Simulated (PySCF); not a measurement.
# PH (SMILES [PH]) at 3 levels

We compute a comparison of 3 runs (U-wB97M-V/cc-pVTZ, UCAM-B3LYP/cc-pVTZ, UPBE0/cc-pVTZ) of PH. Input form: a Python script.

Program for the calculation: PySCF 2.14.0.

4 further runs of the same task are left out: 4 set aside as unsound or not needed.

**Experimental background.**

The values here are for the free PH radical in the gas phase and its deuterated form PD, all taken from reference works. For the X ³Σ⁻ ground state, an equilibrium P–H bond length of 1.422 Å is tabulated [2]. Rotational analysis of the emission bands of ³¹P²H gives r₀ = 1.429 Å in the same state and 1.461 Å in the excited A ³Π state [3], so the bond lengthens by 0.032 Å on excitation. The r₀ values are effective lengths for the lowest vibrational level and include zero-point motion, which makes them longer than the equilibrium length by roughly 0.01 Å.

The rotational constants B₀, from the electronic emission spectrum, are 8.412 cm⁻¹ (X ³Σ⁻) and 8.025 cm⁻¹ (A ³Π) for ³¹P¹H, and 4.363 and 4.175 cm⁻¹ for the same two states of ³¹P²H [3]. Deuteration nearly halves B₀ because it almost doubles the reduced mass, while the drop from X to A in both isotopologues reflects the longer bond of the excited state. These constants also refer to the lowest vibrational level, and so lie slightly below the equilibrium constants.

The harmonic frequency ωₑ of the ground state is tabulated as 2380 cm⁻¹ [2], but this is an old value, and later measurements give about 2365 cm⁻¹. The electron affinity of the neutral radical is 1.03 eV [1].

Sources

[1] a printed reference work, on molecular dipole moments, polarizabilities and electron affinities
[2] a printed reference work, on ab initio calculations of small molecule properties
[3] a printed reference work, on spectroscopic constants of diatomic molecules

This is context; the session makes no direct comparison.

## (1) Starting point

PH has 2 atoms, charge 0, and is taken as a triplet. As SMILES, `[PH]`. The P1–H2 distance was set to 1.643 Å, away from the relaxed value.

Bond lengths: P1–H2 1.643 Å.

## (2) The energy at U-wB97M-V/cc-pVTZ (run 1)

File geometry.xyz:

```xyz
2

P      0.000000     0.000000    -0.228820
H      0.000000     0.000000     1.413680
```

File calc.py:

```python
from pyscf import gto, dft

mol = gto.M(
    atom='geometry.xyz',
    verbose=3,
    basis='cc-pvtz',
    spin=2,
    max_memory=1860,
)

calc0 = dft.UKS(mol, xc='wb97m-v')
calc0.grids.level = 5
calc0.nlcgrids.level = 1
calc0.conv_tol = 1e-10
calc0.kernel()
if not calc0.converged:
    calc0 = calc0.newton().run(calc0.mo_coeff, calc0.mo_occ)

etot = calc0.e_tot
print('E = %.10f Eh' % etot)
```

Command:

```sh
$ OMP_NUM_THREADS=1 python calc.py
```

The log of the run:

```text
WARN: HOMO -0.19047132783401 >= LUMO -0.190471327834017

converged SCF energy = -341.848161908962  <S^2> = 2.0051975  2S+1 = 3.003463
E = -341.8481619090 Eh
```

It took 9.6 s on 1 thread of Arm Neoverse V2, shared host; peak memory 0.28 GiB.

## (3) The energy at UCAM-B3LYP/cc-pVTZ (run 2)

File input.py:

```python
from pyscf import gto, dft

mol = gto.M(
    atom='''
P        0.000000       0.000000      -0.228820
H        0.000000       0.000000       1.413680
''',
    verbose=4,
    basis='cc-pvtz',
    charge=0,
    spin=2,
    max_memory=1860,
)

mf = dft.UKS(mol)
mf.xc = 'cam-b3lyp'
mf.grids.level = 5
mf.conv_tol = 1e-10
mf.kernel()
if not mf.converged:
    mf = mf.newton().run(mf.mo_coeff, mf.mo_occ)

e_tot = mf.e_tot
print(f'total energy: {e_tot:.8f} hartree')
```

Command:

```sh
$ OMP_NUM_THREADS=1 python input.py
```

The log of the run:

```text
PySCF version 2.14.0

[INPUT] num. atoms = 2
[INPUT] num. electrons = 16
[INPUT] charge = 0
[INPUT] spin (= nelec alpha-beta = 2S) = 2
[INPUT] symmetry False subgroup None
[INPUT] Mole.unit = angstrom
[INPUT] Symbol           X                Y                Z      unit          X                Y                Z       unit  Magmom
[INPUT]  1 P      0.000000000000   0.000000000000  -0.228820000000 AA    0.000000000000   0.000000000000  -0.432407131823 Bohr   0.0
[INPUT]  2 H      0.000000000000   0.000000000000   1.413680000000 AA    0.000000000000   0.000000000000   2.671468027775 Bohr   0.0

nuclear repulsion = 4.83266859287671
number of shells = 15
number of NR pGTOs = 75
number of NR cGTOs = 48
basis = cc-pvtz
ecp = {}

[... 34 lines left out ...]
WARN: HOMO -0.197539290904964 >= LUMO -0.197539290904971
[... 42 lines left out ...]
converged SCF energy = -341.883237892785  <S^2> = 2.0070279  2S+1 = 3.0046816
total energy: -341.88323789 hartree
```

It took 4.2 s on 1 thread of Arm Neoverse V2, shared host; peak memory 0.26 GiB.

## (4) The energy at UPBE0/cc-pVTZ (run 3)

File calc.py:

```python
from pyscf import gto, dft

molecule = gto.Mole()
molecule.atom = 'P -0.000000 -0.000000 -0.228820; H 0.000000 0.000000 1.413680'
molecule.spin = 2
molecule.basis = 'cc-pvtz'
molecule.max_memory = 1860
molecule.verbose = 3
molecule.build()

mf = dft.UKS(molecule, xc='pbe0')
mf.grids.level = 5
mf.conv_tol = 1e-10
mf.kernel()
if not mf.converged:
    mf = mf.newton().run(mf.mo_coeff, mf.mo_occ)

e_final = mf.e_tot
print('E(%s) = %.9f' % ('PBE0', e_final))
```

Command:

```sh
$ OMP_NUM_THREADS=1 python calc.py
```

The log of the run:

```text
WARN: HOMO -0.198722725612727 >= LUMO -0.198722725612735

converged SCF energy = -341.746646231626  <S^2> = 2.009519  2S+1 = 3.0063393
E(PBE0) = -341.746646232
```

Run time: 3.3 s. Hardware: 1 thread of Arm Neoverse V2, shared host; peak memory 0.25 GiB.

## (5) All runs side by side

```
run               level  nlc grid  energy (Eh)  dipole moment (D)  HOMO energy (eV)  LUMO energy (eV)  wall time
  1   U-wB97M-V/cc-pVTZ         1  -341.848162               0.10             -9.26             -1.00      9.6 s
  2  UCAM-B3LYP/cc-pVTZ         –  -341.883238               0.17             -8.62             -1.90      4.2 s
  3       UPBE0/cc-pVTZ         –  -341.746646               0.21             -7.43             -2.84      3.3 s
```

## (6) What came out

| quantity | value |
| --- | --- |
| run 3: total energy | -341.74665 Eh |
| run 3: dipole moment | 0.21 D |
| run 3: HOMO energy (highest over α and β) | -7.43 eV |
| run 3: LUMO energy (lowest over α and β) | -2.84 eV |
| run 3: ⟨S²⟩ | 2.010 |

What this shows: The dipole moment (its size) runs from 0.10 D (U-wB97M-V/cc-pVTZ) to 0.21 D (UPBE0/cc-pVTZ). Totals of different functionals can't be ranked against each other. All runs together took 17 s, the longest 9.6 s.
